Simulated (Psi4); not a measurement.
# PH (SMILES [PH]): UB2PLYP/6-31G(d) (density fitting, density fitting for correlation, spherical functions, sweep point 3)

We compute a single-point energy of PH. 

Program for the calculation: Psi4 1.11.

23 further runs of the same task are left out: 23 set aside as unsound or not needed.

**What is known from experiment.**

The values here are for the free PH radical in the gas phase and its deuterated form PD, all taken from reference works. For the X ³Σ⁻ ground state, an equilibrium P–H bond length of 1.422 Å is tabulated [2]. Rotational analysis of the emission bands of ³¹P²H gives r₀ = 1.429 Å in the same state and 1.461 Å in the excited A ³Π state [3], so the bond lengthens by 0.032 Å on excitation. The r₀ values are effective lengths for the lowest vibrational level and include zero-point motion, which makes them longer than the equilibrium length by roughly 0.01 Å.

The rotational constants B₀, from the electronic emission spectrum, are 8.412 cm⁻¹ (X ³Σ⁻) and 8.025 cm⁻¹ (A ³Π) for ³¹P¹H, and 4.363 and 4.175 cm⁻¹ for the same two states of ³¹P²H [3]. Deuteration nearly halves B₀ because it almost doubles the reduced mass, while the drop from X to A in both isotopologues reflects the longer bond of the excited state. These constants also refer to the lowest vibrational level, and so lie slightly below the equilibrium constants.

The harmonic frequency ωₑ of the ground state is tabulated as 2380 cm⁻¹ [2], but this is an old value, and later measurements give about 2365 cm⁻¹. The electron affinity of the neutral radical is 1.03 eV [1].

Sources

[1] a printed reference work, on molecular dipole moments, polarizabilities and electron affinities
[2] a printed reference work, on ab initio calculations of small molecule properties
[3] a printed reference work, on spectroscopic constants of diatomic molecules

The runs below aren't set against these values.

## 1. The structure to begin with

PH has 2 atoms, charge 0, and is taken as a triplet. As SMILES, `[PH]`. The coordinates come from a GFN2-xTB relaxation.

Bond lengths: P1–H2 1.399 Å.

## 2. The energy at UB2PLYP/6-31G(d) (density fitting, density fitting for correlation, spherical functions, sweep point 3)

calc.py reads:

```python
import psi4

psi4.set_memory(1600000000)
psi4.set_num_threads(1)
psi4.set_output_file('psi4.out', False)

molecule = psi4.geometry("""
0 3
P      0.00000000     0.00000000     0.00000000
H      0.00000000     0.00000000     2.64385913
units au
symmetry c1
""")

psi4.set_options({
    'reference': 'uks',
    'puream': True,
    'scf_type': 'df',
    'num_frozen_docc': 5,
    'dft_radial_points': 35,
    'dft_spherical_points': 110,
    'maxiter': 150,
})

energy_value = psi4.energy('b2plyp/6-31G*')
print('E =', round(energy_value, 9))
```

Launch:

```sh
$ python calc.py
```

psi4.out:

```text
Psi4 1.11 release

   => Loading Basis Set <=

    Name: 6-31G*
    Role: ORBITAL
    Keyword: BASIS

         ---------------------------------------------------------
                                   SCF
                              UKS Reference
                        1 Threads,   1525 MiB Core
         ---------------------------------------------------------

  ==> Geometry <==

    Molecular point group: c1
    Full point group: C_inf_v

    Geometry (in Bohr), charge = 0, multiplicity = 3:

       Center              X                  Y                   Z               Mass
    ------------   -----------------  -----------------  -----------------  -----------------
         P            0.000000000000     0.000000000000    -0.083315046572    30.973761998420
         H            0.000000000000     0.000000000000     2.560544083428     1.007825032230

  Running in c1 symmetry.

  Rotational constants: A = ************  B =      8.82345  C =      8.82345 [cm^-1]
  Rotational constants: A = ************  B = 264520.43248  C = 264520.43248 [MHz]
  Nuclear repulsion =    5.673524670733875

  Charge       = 0
  Multiplicity = 3
  Electrons    = 16
  Nalpha       = 9
  Nbeta        = 7

  ==> Algorithm <==

  SCF Algorithm Type is DF.
  DIIS enabled.
  MOM disabled.
  Fractional occupation disabled.
  Guess Type is SAD.
  Energy threshold   = 1.00e-06
  Density threshold  = 1.00e-06
  Integral threshold = 1.00e-12

  ==> Primary Basis <==

  Basis Set: 6-31G*
    Blend: 6-31G*
    Number of shells: 10
    Number of basis functions: 20
    Number of Cartesian functions: 21
    Spherical Harmonics?: true
    Max angular momentum: 2

  ==> DFT Potential <==

   => LibXC <=

    Version 7.1.2

   => Composite Functional: B2PLYP <=

    B2PLYP Double Hybrid Exchange-Correlation Functional

    Deriv               =              1
    GGA                 =           TRUE
    Meta                =          FALSE

    Exchange Hybrid     =           TRUE
    MP2 Hybrid          =           TRUE

   => Exchange Functionals <=

    0.4700     XC_GGA_X_B88

   => Exact (HF) Exchange <=

    0.5300               HF

   => Correlation Functionals <=

    0.7300     XC_GGA_C_LYP

   => MP2 Correlation <=

    0.2700       MP2

   => LibXC Density Thresholds  <==

    XC_GGA_C_LYP:  1.00E-14
    XC_GGA_X_B88:  1.00E-15

   => Molecular Quadrature <=

    Radial Scheme          =       TREUTLER
    Pruning Scheme         =           NONE
    Nuclear Scheme         =       TREUTLER

    Blocking Scheme        =         OCTREE
    BS radius alpha        =              1
    Pruning alpha          =              1
    Radial Points          =             35
    Spherical Points       =            110
    Total Points           =           7460
    Total Blocks           =             86
    Max Points             =            245
    Max Functions          =             20
    Weights Tolerance      =       1.00E-15

   => Loading Basis Set <=

    Name: (6-31G* AUX)
    Role: JKFIT
    Keyword: DF_BASIS_SCF

  ==> Integral Setup <==

  DFHelper Memory: AOs need 0.001 GiB; user supplied 1.113 GiB.
  SCF_SUBTYPE=INCORE selected. In-core MEM_DF algorithm will be used.
  Using in-core AOs.

  ==> MemDFJK: Density-Fitted J/K Matrices <==

    J tasked:                   Yes
    K tasked:                   Yes
    wK tasked:                   No
    Memory [MiB]:              1140
    Algorithm:                 Core
    Schwarz Cutoff:           1E-12
    Mask sparsity (%):       0.0000
    Fitting Condition:        1E-10

   => Auxiliary Basis Set <=

  Basis Set: (6-31G* AUX)
    Blend: CC-PVDZ-JKFIT
    Number of shells: 45
    Number of basis functions: 135
    Number of Cartesian functions: 155
    Spherical Harmonics?: true
    Max angular momentum: 3

  Cached 100.0% of DFT collocation blocks in 0.004 [GiB].

  Minimum eigenvalue in the overlap matrix is 5.7879198445E-02.
  Reciprocal condition number of the overlap matrix is 1.9188230382E-02.
    Using symmetric orthogonalization.

  ==> Pre-Iterations <==

  SCF Guess: Superposition of Atomic Densities via on-the-fly atomic UHF (no occupation information).

   -------------------------
    Irrep   Nso     Nmo
   -------------------------
     A         20      20
   -------------------------
    Total      20      20
   -------------------------

  ==> Iterations <==

                           Total Energy        Delta E     RMS |[F,P]|

   @DF-UKS iter SAD:  -341.25302201045770   -3.41253e+02   0.00000e+00
   @DF-UKS iter   1:  -341.68707352445927   -4.34052e-01   4.44769e-03 DIIS/ADIIS
   @DF-UKS iter   2:  -341.69371428806619   -6.64076e-03   1.50610e-03 DIIS/ADIIS
   @DF-UKS iter   3:  -341.69448764930138   -7.73361e-04   3.66533e-04 DIIS/ADIIS
   @DF-UKS iter   4:  -341.69456585201448   -7.82027e-05   5.52433e-05 DIIS
   @DF-UKS iter   5:  -341.69456794189369   -2.08988e-06   1.02327e-05 DIIS
   @DF-UKS iter   6:  -341.69456801006061   -6.81669e-08   2.54849e-06 DIIS
   @DF-UKS iter   7:  -341.69456801513758   -5.07697e-09   1.03924e-06 DIIS
   @DF-UKS iter   8:  -341.69456801632509   -1.18752e-09   2.91110e-07 DIIS
  Energy and wave function converged.

  ==> Post-Iterations <==

   Electrons on quadrature grid:
      Nalpha   =    9.0000122456 ; deviation = 1.225e-05
      Nbeta    =    7.0000134208 ; deviation = 1.342e-05
      Ntotal   =   16.0000256664 ; deviation = 2.567e-05

   @Spin Contamination Metric:   8.811201604E-03
   @S^2 Expected:                2.000000000E+00
   @S^2 Observed:                2.008811202E+00
   @S   Expected:                1.000000000E+00
   @S   Observed:                1.000000000E+00

    Orbital Energies [Eh]
    ---------------------

    Alpha Occupied:

       1A    -78.285547     2A     -6.960910     3A     -5.015475
       4A     -5.015475     5A     -5.005273     6A     -0.721345
       7A     -0.403690     8A     -0.306157     9A     -0.306157

    Alpha Virtual:

      10A      0.110420    11A      0.272154    12A      0.354095
      13A      0.354560    14A      0.354560    15A      0.723144
      16A      0.723150    17A      0.739184    18A      0.739184
      19A      0.787138    20A      1.192975

    Beta Occupied:

       1A    -78.275043     2A     -6.949578     3A     -4.999492
       4A     -4.991150     5A     -4.991150     6A     -0.628113
       7A     -0.369027

    Beta Virtual:

       8A     -0.050145     9A     -0.050145    10A      0.136680
      11A      0.299285    12A      0.364424    13A      0.409781
      14A      0.409781    15A      0.800365    16A      0.800365
      17A      0.808290    18A      0.836951    19A      0.836958
      20A      1.206287

    Final Occupation by Irrep:
              A
    DOCC [     7 ]
    SOCC [     2 ]
    NA   [     9 ]
    NB   [     7 ]

  @DF-UKS Final Energy:  -341.69456801632509

   => Energetics <=

    Nuclear Repulsion Energy =              5.6735246707338751
    One-Electron Energy =                -483.4885442021532072
    Two-Electron Energy =                 147.3559474292221978
    DFT Exchange-Correlation Energy =     -11.2354959141279078
    Empirical Dispersion Energy =           0.0000000000000000
    VV10 Nonlocal Energy =                  0.0000000000000000
    Total Energy =                       -341.6945680163250927

  UHF NO Occupations:
  HONO-2 :    7  A 1.9958542
  HONO-1 :    8  A 1.0000000
  HONO-0 :    9  A 1.0000000
  LUNO+0 :   10  A 0.0041458
  LUNO+1 :   11  A 0.0002682
  LUNO+2 :   12  A 0.0000001
  LUNO+3 :   13  A 0.0000001

Computation Completed

Properties will be evaluated at   0.000000,   0.000000,   0.000000 [a0]

Properties computed using the SCF density matrix

 Multipole Moments:

 ------------------------------------------------------------------------------------
     Multipole            Electronic (a.u.)      Nuclear  (a.u.)        Total (a.u.)
 ------------------------------------------------------------------------------------

 L = 1.  Multiply by 2.5417464519 to convert [e a0] to [Debye]
 Dipole X            :         -0.0000000            0.0000000           -0.0000000
 Dipole Y            :         -0.0000000            0.0000000           -0.0000000
 Dipole Z            :         -1.0274747            1.3108184            0.2833437
 Magnitude           :                                                    0.2833437

 ------------------------------------------------------------------------------------

	total time  =          0 seconds =       0.00 minutes

   => Loading Basis Set <=

    Name: (6-31G* AUX)
    Role: RIFIT
    Keyword: DF_BASIS_MP2

	 --------------------------------------------------------
	                          DF-MP2
	      2nd-Order Density-Fitted Moller-Plesset Theory
	              UMP2 Wavefunction,   1 Threads

	 --------------------------------------------------------

	 --------------------------------------------------------
	                 NBF =    20, NAUX =    90
	 --------------------------------------------------------
	   CLASS    FOCC     OCC    AOCC    AVIR     VIR    FVIR
	   ALPHA       5       9       4      11      11       0
	    BETA       5       7       2      13      13       0
	 --------------------------------------------------------

	-----------------------------------------------------------
	 ==================> DF-MP2 Energies <====================
	-----------------------------------------------------------
	 Reference Energy          =    -341.6945680163250927 [Eh]
	 Singles Energy            =      -0.0000000000000000 [Eh]
	 Same-Spin Energy          =      -0.0170494108276384 [Eh]
	 Opposite-Spin Energy      =      -0.0682098655382257 [Eh]
	 Correlation Energy        =      -0.0852592763658641 [Eh]
	 Total Energy              =    -341.7798272926909817 [Eh]
	-----------------------------------------------------------
	 ================> DF-SCS-MP2 Energies <==================
	-----------------------------------------------------------
	 SCS Same-Spin Scale       =       0.3333333333333333 [-]
	 SCS Opposite-Spin Scale   =       1.2000000000000000 [-]
	 SCS Same-Spin Energy      =      -0.0056831369425461 [Eh]
	 SCS Opposite-Spin Energy  =      -0.0818518386458709 [Eh]
	 SCS Correlation Energy    =      -0.0875349755884170 [Eh]
	 SCS Total Energy          =    -341.7821029919135185 [Eh]
	-----------------------------------------------------------

    B2PLYP Energy Summary
    ---------------------
    DFT Reference Energy                  =  -341.6945680163250927
    Scaled MP2 Correlation                =    -0.0230200046187833
    @Final double-hybrid DFT total energy =  -341.7175880209438787

	total time  =          0 seconds =       0.00 minutes
```

The script printed:

```text
E = -341.717588021
```

Wall time 1.3 s (1 thread of Intel Xeon 6975P-C (Granite Rapids), shared host); peak memory 0.19 GiB.

## 3. Outcome

Level: UB2PLYP/6-31G* (density fitting, density fitting for correlation, spherical functions, sweep point 3), 5 core orbitals frozen.

```
                                                quantity          value
                                            total energy  -341.71759 Eh
HOMO energy (SCF part's orbitals) (highest over α and β)       -8.33 eV
 LUMO energy (SCF part's orbitals) (lowest over α and β)       -1.36 eV
                                                    ⟨S²⟩          2.009
```
